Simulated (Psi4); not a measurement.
**As2 (SMILES [As]#[As]): B3LYP/cc-pV5Z (density fitting with def2-universal-jkfit, sweep point 4)**

Aim: the vertical ionisation energy of As2 at B3LYP/cc-pV5Z (density fitting with def2-universal-jkfit, sweep point 4), from 2 runs. The job is set up through a Python script.

The calculation is run with Psi4 1.11.

2 further runs of the same task are left out: 2 that didn't finish. Runs told in other sessions of the task aren't counted.

**What is known from experiment.**

The values describe the free arsenic dimer and come from reference works. For the ground state, X ¹Σg⁺, the compiled equilibrium bond length is 2.103 Å [1] and the compiled harmonic frequency ωe is 429.6 cm⁻¹ [1]. Both refer to the minimum of the potential curve, so a computed bond length and harmonic frequency can be set directly beside them.

The dissociation energy is given as 3.96 eV [1], 91 kcal/mol [3] and 91.6 kcal/mol [4], the last being an old compiled value. The three agree to within 1 kcal/mol, but reference works often draw on the same measurements, so this need not be independent confirmation. The energy is that of breaking the whole triple bond, and the separated atoms have to be computed in their spin-polarised quartet ground state.

The first ionisation potential is compiled as 9.69 eV [2]. It is a difference in total energy between cation and molecule, not an orbital energy.

The enthalpy of formation of the gas from the elements is listed as 53.30 kcal/mol at 0 K [5] and 53.1 kcal/mol at 298.15 K [5]. These are old values and later evaluations are lower, so neither is a sound benchmark. The comparison would also test the description of solid arsenic, the reference state, as much as that of the molecule.

Sources

[1] a printed reference work, on molecular orbitals and spectroscopic parameters of dimers
[2] a printed reference work, on ionic radii, ionisation potentials and electron affinities
[3] a printed reference work, on polar covalent bond energies of small molecules
[4] a printed reference work, on covalent bond energies and electronegativity of elements
[5] a printed reference work, on standard thermochemical data for arsenic and barium compounds

The runs below aren't set against these values.

## Step 1: Starting point

As2: 2 atoms, total charge 0, spin state singlet. As SMILES, `[As]#[As]`. Geometry: relaxed at PBE0-D4/def2-TZVP.

Bond lengths: As1–As2 2.089 Å.

## Step 2: A single-point energy at B3LYP/cc-pV5Z (density fitting with def2-universal-jkfit, sweep point 4)

as2.py reads:

```python
import psi4

psi4.set_memory('1600 MB')
psi4.set_num_threads(1)
psi4.core.set_output_file('run.log', False)

m = psi4.geometry("""
0 1
As     0.000000     0.000000     0.002480
As     0.000000     0.000000     2.091490
symmetry c1
""")

psi4.set_options({
    'basis': 'cc-pV5Z',
    'puream': True,
    'scf_type': 'df',
    'dft_radial_points': 99,
    'dft_spherical_points': 590,
    'df_basis_scf': 'def2-universal-jkfit',
})

e_tot, wfn = psi4.energy("b3lyp", return_wfn=True)
print(f'total energy {e_tot:.8f} hartree = {e_tot * 27.211386:.5f} eV')
for k, v in sorted(psi4.core.scalar_variables().items()):
    print(f'{k:45s} {v:18.10f}')
```

Command:

```console
$ python as2.py
```

run.log:

```text
[...]
  Running in c1 symmetry.
[...]
  Nuclear repulsion =  275.859848645832244
[...]
  Multiplicity = 1
[...]
  Nalpha       = 33
  Nbeta        = 33
[...]
    Number of basis functions: 208
[...]
   @DF-RKS iter   1: -4469.07616088873692   -3.54609e+00   2.51046e-02 DIIS/ADIIS
[...]
   @DF-RKS iter   7: -4471.94428063708710   -4.70264e-07   3.50347e-07 DIIS
[...]
    Orbital Energies [Eh]
    ---------------------
    Doubly Occupied:
       1A   -425.846187     2A   -425.846187     3A    -53.829009
       4A    -53.829008     5A    -48.116052     6A    -48.116052
       7A    -48.116050     8A    -48.116050     9A    -48.113979
      10A    -48.113975    11A     -7.000208    12A     -7.000013
      13A     -5.058029    14A     -5.058029    15A     -5.057912
      16A     -5.057912    17A     -5.053641    18A     -5.052301
      19A     -1.651843    20A     -1.648084    21A     -1.648084
      22A     -1.647316    23A     -1.647316    24A     -1.646858
      25A     -1.646858    26A     -1.641018    27A     -1.641018
      28A     -1.636567    29A     -0.667919    30A     -0.482868
      31A     -0.281177    32A     -0.267983    33A     -0.267983
[...]
  @DF-RKS Final Energy: -4471.94428063708710
   => Energetics <=
    Nuclear Repulsion Energy =            275.8598486458322441
    One-Electron Energy =               -6780.1498413324061403
    Two-Electron Energy =                2166.0178227125074955
    DFT Exchange-Correlation Energy =    -133.6721106630198506
    Empirical Dispersion Energy =           0.0000000000000000
    VV10 Nonlocal Energy =                  0.0000000000000000
    Total Energy =                      -4471.9442806370871040
[...]
 Multipole Moments:
 ------------------------------------------------------------------------------------
     Multipole            Electronic (a.u.)      Nuclear  (a.u.)        Total (a.u.)
 ------------------------------------------------------------------------------------
 L = 1.  Multiply by 2.5417464519 to convert [e a0] to [Debye]
 Dipole X            :         -0.0000000            0.0000000           -0.0000000
 Dipole Y            :         -0.0000000            0.0000000           -0.0000000
 Dipole Z            :          0.0000002            0.0000000            0.0000002
 Magnitude           :                                                    0.0000002
[...]
```

Standard output:

```text
total energy -4471.94428064 hartree = -121687.80199 eV
CURRENT ENERGY                                  -4471.9442806371
CURRENT REFERENCE ENERGY                        -4471.9442806371
DD SOLVATION ENERGY                                 0.0000000000
DFT FUNCTIONAL TOTAL ENERGY                     -4471.9442806371
DFT TOTAL ENERGY                                -4471.9442806371
DFT VV10 ENERGY                                     0.0000000000
DFT XC ENERGY                                    -133.6721106630
GRID ELECTRONS ALPHA                               32.9999999153
GRID ELECTRONS BETA                                32.9999999153
GRID ELECTRONS TOTAL                               65.9999998306
NUCLEAR REPULSION ENERGY                          275.8598486458
ONE-ELECTRON ENERGY                             -6780.1498413324
PCM POLARIZATION ENERGY                             0.0000000000
PE ENERGY                                           0.0000000000
SCF ITERATION ENERGY                            -4471.9442806371
SCF ITERATIONS                                      7.0000000000
SCF TOTAL ENERGY                                -4471.9442806371
TWO-ELECTRON ENERGY                              2166.0178227125
XC GRID RADIAL POINTS                              99.0000000000
XC GRID SPHERICAL POINTS                          590.0000000000
XC GRID TOTAL POINTS                           108892.0000000000
```

Wall time 35 s (1 thread of Intel Xeon Platinum 8488C (Sapphire Rapids), shared host); peak memory 1.9 GiB.

## Step 3: The doublet cation at the same level

calc.py reads:

```python
import psi4

psi4.set_memory(1600000000)
psi4.set_num_threads(1)
psi4.set_output_file('psi4.out', False)

molecule = psi4.geometry("""
1 2
As     0.000000     0.000000     0.002480
As     0.000000     0.000000     2.091490
units angstrom
symmetry c1
""")

options = {'basis': 'cc-pV5Z', 'reference': 'uks', 'puream': True, 'scf_type': 'df', 'dft_radial_points': 99, 'dft_spherical_points': 590, 'maxiter': 100, 'df_basis_scf': 'def2-universal-jkfit'}
psi4.set_options(options)

result, w = psi4.energy("b3lyp", return_wfn=True)
print(f'b3lyp energy: {result:.10f} Eh')
```

Command:

```console
$ python calc.py
```

psi4.out:

```text
[...]
  Running in c1 symmetry.
[...]
  Nuclear repulsion =  275.859848645832244
[...]
  Multiplicity = 2
[...]
  Nalpha       = 33
  Nbeta        = 32
[...]
    Number of basis functions: 208
[...]
   @DF-UKS iter   1: -4468.97176679457243   -3.44169e+00   2.46549e-02 ADIIS/DIIS
[...]
   @DF-UKS iter   7: -4471.58584179290028   -9.56597e-08   3.50756e-07 DIIS
[...]
   @S^2 Observed:                7.517986145E-01
[...]
    Orbital Energies [Eh]
    ---------------------
    Alpha Occupied:
       1A   -426.121515     2A   -426.121515     3A    -54.103038
       4A    -54.103037     5A    -48.392327     6A    -48.392325
       7A    -48.389259     8A    -48.389257     9A    -48.387412
      10A    -48.387409    11A     -7.274548    12A     -7.274348
      13A     -5.337811    14A     -5.337693    15A     -5.329094
      16A     -5.328978    17A     -5.325646    18A     -5.324302
      19A     -1.927902    20A     -1.924168    21A     -1.923964
      22A     -1.923942    23A     -1.923174    24A     -1.920414
      25A     -1.917896    26A     -1.916813    27A     -1.910919
      28A     -1.907943    29A     -0.946713    30A     -0.741588
      31A     -0.542936    32A     -0.529321    33A     -0.517268
[...]
  @DF-UKS Final Energy: -4471.58584179290028
   => Energetics <=
    Nuclear Repulsion Energy =            275.8598486458322441
    One-Electron Energy =               -6762.2268028921153018
    Two-Electron Energy =                2148.2542383738386889
    DFT Exchange-Correlation Energy =    -133.4731259204555727
    Empirical Dispersion Energy =           0.0000000000000000
    VV10 Nonlocal Energy =                  0.0000000000000000
    Total Energy =                      -4471.5858417929002826
  UHF NO Occupations:
  HONO-2 :   31  A 1.9996876
  HONO-1 :   32  A 1.9996331
[...]
 Multipole Moments:
 ------------------------------------------------------------------------------------
     Multipole            Electronic (a.u.)      Nuclear  (a.u.)        Total (a.u.)
 ------------------------------------------------------------------------------------
 L = 1.  Multiply by 2.5417464519 to convert [e a0] to [Debye]
 Dipole X            :         -0.0000000            0.0000000           -0.0000000
 Dipole Y            :         -0.0000000            0.0000000           -0.0000000
 Dipole Z            :          0.0000000            0.0000000            0.0000000
 Magnitude           :                                                    0.0000000
[...]
```

Standard output:

```text
b3lyp energy: -4471.5858417929 Eh
```

Wall time 44 s (1 thread of Intel Xeon Platinum 8488C (Sapphire Rapids), shared host); peak memory 1.9 GiB.

## Step 4: Outcome

Level: B3LYP/cc-pV5Z (density fitting with def2-universal-jkfit, sweep point 4).

| quantity | value |
| --- | --- |
| singlet As2: total energy | -4471.94428 Eh |
| singlet As2: dipole moment | 0.00 D |
| singlet As2: HOMO energy | -7.29 eV |
| singlet As2: LUMO energy | -2.88 eV |
| singlet As2: HOMO–LUMO gap | 4.41 eV |
| doublet cation: total energy | -4471.58584 Eh |
| doublet cation: HOMO energy (highest over α and β) | -13.89 eV |
| doublet cation: LUMO energy (lowest over α and β) | -12.26 eV |
| doublet cation: ⟨S²⟩ | 0.752 |
| vertical ionisation energy (to the doublet cation) | 9.754 eV |

**Reading.** The vertical ionisation energy comes to 9.75 eV (225 kcal/mol). −ε(HOMO) before ionisation, 7.29 eV, is 2.46 eV below this ionisation energy.
